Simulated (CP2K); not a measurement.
**F2 (SMILES FF): BLYP-D3(BJ)/DZVP-MOLOPT-SR-GTH (core potential)**

Aim: the vertical singlet–triplet gap of F2 at BLYP-D3(BJ)/DZVP-MOLOPT-SR-GTH (core potential), from 2 runs. 

Program for the calculation: CP2K 2026.2.

4 further runs of the same task are left out: 2 that didn't finish, 2 set aside as unsound or not needed.

**Experimental background.**

The values below, for gaseous F₂ in its electronic ground state, are compiled in reference works and serve as a guide rather than as fine tests. The bond dissociation energy is given as 37.8 kcal/mol at 298 K [1], 156 kJ/mol [3] and 1.66 eV [2]. The last exceeds the usual zero-kelvin value of 1.60 eV by about the zero-point energy. A static calculation without spin–orbit coupling gives a well deeper than the zero-kelvin dissociation energy by about 0.09 eV: some 0.06 eV is zero-point energy, and 0.03 eV comes from the spin–orbit lowering of the two separated atoms. The dissociation enthalpy at 298 K lies about 0.04 eV above the zero-kelvin value.

The equilibrium bond length is 1.4119 Å from Raman spectroscopy [4], also listed as 1.41 Å [2]. An old value of 1.435 Å [5] is too long. The rotational constant, 0.89 cm⁻¹ [9], agrees with the shorter distance; the longer one would give about 0.86 cm⁻¹.

For the stretching vibration, the harmonic constant is 916.6 cm⁻¹ [2], and this is the number to set beside a harmonic calculation. An older value of 892 cm⁻¹ [8] lies near the observed fundamental, which anharmonicity places some 20 cm⁻¹ below the harmonic constant.

The first ionisation energy is 15.686 eV [2] or, rounded, 15.7 eV [6]; an old value of 15.83 eV [7] is high against the usual 15.7 eV. The electron affinity is 2.96 eV [10], an older value slightly below the usual 3.0–3.1 eV. It is to be compared with a calculation in which the anion is relaxed to its own, much longer bond length. The polarizability volume is 1.3 Å³ [11], a rounded older value.

Sources

[1] a printed reference work, on bond dissociation energies of gaseous molecules
[2] a printed reference work, on atomic polarizabilities and spectroscopic constants of diatomic molecules
[3] a printed reference work, on preparation and properties of halogen fluorides
[4] a printed reference work, on bond lengths and angles of gas-phase inorganic molecules
[5] a printed reference work, on semiempirical orbital calculations compared with observed diatomic molecules
[6] a printed reference work, on Hartree-Fock wave functions of diatomic molecules
[7] a printed reference work, on ionisation energies of atoms and small molecules
[8] a printed reference work, on real-space finite-difference calculations of diatomic molecules
[9] a printed reference work, on rotational energy levels and spectroscopy of linear molecules
[10] a printed reference work, on molecular dipole moments, polarizabilities and electron affinities
[11] a printed reference work, on intermolecular forces, dipole moments and molecular polarizabilities

This is context; the session makes no direct comparison.

### 1 The molecule

The species is F2 (2 atoms), meant as a singlet with charge 0. As SMILES, `FF`. Geometry: relaxed at PBE0-D4/def2-TZVP.

Bond lengths: F1–F2 1.376 Å.

### 2 The energy at BLYP-D3(BJ)/DZVP-MOLOPT-SR-GTH (core potential)

calc.inp reads:

```
&GLOBAL
    PROJECT_NAME calc
    RUN_TYPE ENERGY
    PRINT_LEVEL MEDIUM
&END

&FORCE_EVAL
    METHOD QUICKSTEP
    &DFT
        BASIS_SET_FILE_NAME BASIS_MOLOPT
        POTENTIAL_FILE_NAME GTH_POTENTIALS
        &QS
            METHOD GPW
            EPS_DEFAULT 1.0E-10
        &END
        &MGRID
            CUTOFF 400
            REL_CUTOFF 50
            NGRIDS 4
        &END
        &POISSON
            PERIODIC NONE
            POISSON_SOLVER MULTIPOLE
        &END
        &SCF
            SCF_GUESS ATOMIC
            EPS_SCF 1.0E-06
            MAX_SCF 100
            ADDED_MOS 3
            &DIAGONALIZATION
                ALGORITHM STANDARD
            &END
            &MIXING
                METHOD PULAY_MIXING
                ALPHA 0.4
                NBUFFER 8
            &END
        &END
        &XC
            &XC_FUNCTIONAL BLYP
            &END
            &VDW_POTENTIAL
                POTENTIAL_TYPE PAIR_POTENTIAL
                &PAIR_POTENTIAL
                    TYPE DFTD3(BJ)
                    PARAMETER_FILE_NAME dftd3.dat
                    REFERENCE_FUNCTIONAL BLYP
                    R_CUTOFF 15
                &END
            &END
        &END
        &PRINT
            &MOMENTS
                PERIODIC F
                REFERENCE COM
                MAX_MOMENT 1
            &END
            &MO ON
                ENERGIES T
                OCCUPATION_NUMBERS T
                NDIGITS 6
                &EACH
                    QS_SCF 0
                &END
                ADD_LAST NUMERIC
            &END
            &HIRSHFELD OFF
            &END
        &END
    &END
    &SUBSYS
        &CELL
            ABC 8.2 7.4 7.6
            PERIODIC NONE
        &END
        &COORD
            F      3.516100     3.912400     3.505000
            F      4.683900     3.487600     4.095000
        &END
        &KIND F
            BASIS_SET DZVP-MOLOPT-SR-GTH-q7
            POTENTIAL GTH-BLYP-q7
        &END
    &END
&END
```

Run with:

```bash
$ OMP_NUM_THREADS=1 cp2k.psmp calc.inp > calc.out
```

Log:

```text
CP2K| version string:                                       CP2K version 2026.2
[...]
 GLOBAL| Method name                                                        CP2K
[...]
 GLOBAL| Run type                                                         ENERGY
[...]
 DFT| Spin restricted Kohn-Sham (RKS) calculation                            RKS
 DFT| Multiplicity                                                             1
[...]
 DFT| Charge                                                                   0
[...]
 FUNCTIONAL| BECKE88:
 FUNCTIONAL| LYP:
[...]
 QS| Method:                                                                 GPW
[...]
 QS| Density cutoff [a.u.]:                                                200.0
[...]
 QS| Relative density cutoff [a.u.]:                                        25.0
[...]
                             - Atoms:                                          2
[...]
                             - Spherical basis functions:                     26
[...]
 Number of electrons:                                                         14
[...]
     1 NoMix/Diag. 0.40E+00    0.9     0.66745870       -48.4184401906 -4.84E+01
[...]
    15 Pulay/Diag. 0.40E+00    1.1     0.00000058       -48.3300570970  1.18E-05
  *** SCF run converged in    15 steps ***
[...]
  Overlap energy of the core charge distribution:               0.00000000000000
  Self energy of the core charge distribution:               -129.28016972791011
  Core Hamiltonian energy:                                     35.91279467239283
  Hartree energy:                                              54.21684341782061
  Exchange-correlation energy:                                 -9.17918089455814
  Dispersion energy:                                           -0.00034456472360
  Total energy:                                               -48.33005709697840
[...]
                     Mulliken Population Analysis
 #  Atom  Element  Kind  Atomic population                           Net charge
       1     F        1          7.000000                              0.000000
       2     F        1          7.000000                             -0.000000
 # Total charge                             14.000000                  0.000000
[...]
  Dipole moment [Debye]
    X= -0.5730523E-07 Y=  0.2092036E-07 Z= -0.2573080E-07  Total=      0.0000001
 ENERGY| Total FORCE_EVAL ( QS ) energy [hartree]            -48.330057096978400
[...]
```

Run time: 18 s. Hardware: 1 thread of Intel Xeon at 2.70GHz, shared host; peak memory 0.74 GiB.

### 3 The triplet at the same level

run.inp reads:

```
&GLOBAL
  PROJECT_NAME run
  RUN_TYPE ENERGY
  PRINT_LEVEL MEDIUM
&END GLOBAL

&FORCE_EVAL
  METHOD QUICKSTEP
  &DFT
    BASIS_SET_FILE_NAME BASIS_MOLOPT
    POTENTIAL_FILE_NAME GTH_POTENTIALS
    MULTIPLICITY 3
    UKS T
    &QS
      METHOD GPW
      EPS_DEFAULT 1.0E-10
    &END QS
    &MGRID
      CUTOFF 400
      REL_CUTOFF 50
      NGRIDS 4
    &END MGRID
    &POISSON
      PERIODIC NONE
      POISSON_SOLVER MULTIPOLE
    &END POISSON
    &SCF
      SCF_GUESS ATOMIC
      EPS_SCF 1.0E-06
      MAX_SCF 40
      &OT
        MINIMIZER CG
        PRECONDITIONER FULL_SINGLE_INVERSE
        LINESEARCH 3PNT
      &END OT
      &OUTER_SCF
        EPS_SCF 1.0E-06
        MAX_SCF 10
      &END OUTER_SCF
    &END SCF
    &XC
      &XC_FUNCTIONAL BLYP
      &END XC_FUNCTIONAL
      &VDW_POTENTIAL
        POTENTIAL_TYPE PAIR_POTENTIAL
        &PAIR_POTENTIAL
          TYPE DFTD3(BJ)
          PARAMETER_FILE_NAME dftd3.dat
          REFERENCE_FUNCTIONAL BLYP
          R_CUTOFF 15
        &END PAIR_POTENTIAL
      &END VDW_POTENTIAL
    &END XC
    &PRINT
      &MOMENTS
        PERIODIC F
        REFERENCE COM
        MAX_MOMENT 1
      &END MOMENTS
      &MO_CUBES
        NLUMO 3
        NHOMO -1
        WRITE_CUBE F
      &END MO_CUBES
      &HIRSHFELD OFF
      &END HIRSHFELD
    &END PRINT
  &END DFT
  &SUBSYS
    &CELL
      ABC 8.2 7.4 7.6
      PERIODIC NONE
    &END CELL
    &COORD
      F     -0.583900     0.212400    -0.295000
      F      0.583900    -0.212400     0.295000
    &END COORD
    &TOPOLOGY
      &CENTER_COORDINATES
      &END CENTER_COORDINATES
    &END TOPOLOGY
    &KIND F
      BASIS_SET DZVP-MOLOPT-SR-GTH-q7
      POTENTIAL GTH-BLYP-q7
    &END KIND
  &END SUBSYS
&END FORCE_EVAL
```

Run with:

```bash
$ OMP_NUM_THREADS=1 cp2k.psmp run.inp > run.out
```

Log:

```text
CP2K| version string:                                       CP2K version 2026.2
[...]
 GLOBAL| Method name                                                        CP2K
[...]
 GLOBAL| Run type                                                         ENERGY
[...]
 DFT| Spin unrestricted (spin-polarized) Kohn-Sham calculation               UKS
 DFT| Multiplicity                                                             3
[...]
 DFT| Charge                                                                   0
[...]
 FUNCTIONAL| BECKE88:
 FUNCTIONAL| LYP:
[...]
 QS| Method:                                                                 GPW
[...]
 QS| Density cutoff [a.u.]:                                                200.0
[...]
 QS| Relative density cutoff [a.u.]:                                        25.0
[...]
                             - Atoms:                                          2
[...]
                             - Spherical basis functions:                     26
[...]
 Number of electrons:                                                          8
[...]
     1 OT CG       0.64E-01    1.5     0.12037951       -47.8083292115 -4.78E+01
[...]
     5 OT CG       0.11E+00    1.4     0.00000088       -48.2087293822 -7.62E-11
  *** SCF run converged in     5 steps ***
[...]
  Overlap energy of the core charge distribution:               0.00000000000000
  Self energy of the core charge distribution:               -129.28016972791011
  Core Hamiltonian energy:                                     36.38426074557439
  Hartree energy:                                              53.91772137081468
  Exchange-correlation energy:                                 -9.23019720594773
  Dispersion energy:                                           -0.00034456472360
  Total energy:                                               -48.20872938219237
[...]
                     Mulliken Population Analysis
 #  Atom  Element  Kind  Atomic population (alpha,beta) Net charge  Spin moment
       1     F        1         4.000000     2.999999     0.000001     1.000001
       2     F        1         4.000000     3.000001    -0.000001     0.999999
 # Total charge and spin        8.000000     6.000000     0.000000     2.000000
[...]
  Dipole moment [Debye]
    X= -0.8293540E-05 Y=  0.3581354E-05 Z= -0.4417938E-05  Total=      0.0000101
[...]
 HOMO - LUMO gap [eV] :    0.682442
 ENERGY| Total FORCE_EVAL ( QS ) energy [hartree]            -48.208729382192367
[...]
```

It took 7.8 min on 1 thread of Intel Xeon at 2.70GHz, shared host; peak memory 0.61 GiB.

### 4 Summary of results

Level: BLYP-D3(BJ)/DZVP-MOLOPT-SR-GTH (core potential).

```
                                        quantity         value
                           singlet: total energy  -48.33006 Eh
                          singlet: dipole moment        0.00 D
                            singlet: HOMO energy      -9.23 eV
                            singlet: LUMO energy      -4.82 eV
                          singlet: HOMO–LUMO gap       4.42 eV
                      singlet: dispersion energy  -0.90 kJ/mol
                           triplet: total energy  -48.20873 Eh
                          triplet: dipole moment        0.00 D
     triplet: HOMO energy (highest over α and β)      -5.60 eV
                      triplet: dispersion energy  -0.90 kJ/mol
                                   triplet: ⟨S²⟩         2.005
vertical energy of the triplet above the singlet      3.301 eV
```

**Reading.** At this shape the triplet lies 3.30 eV (319 kJ/mol) above the singlet.
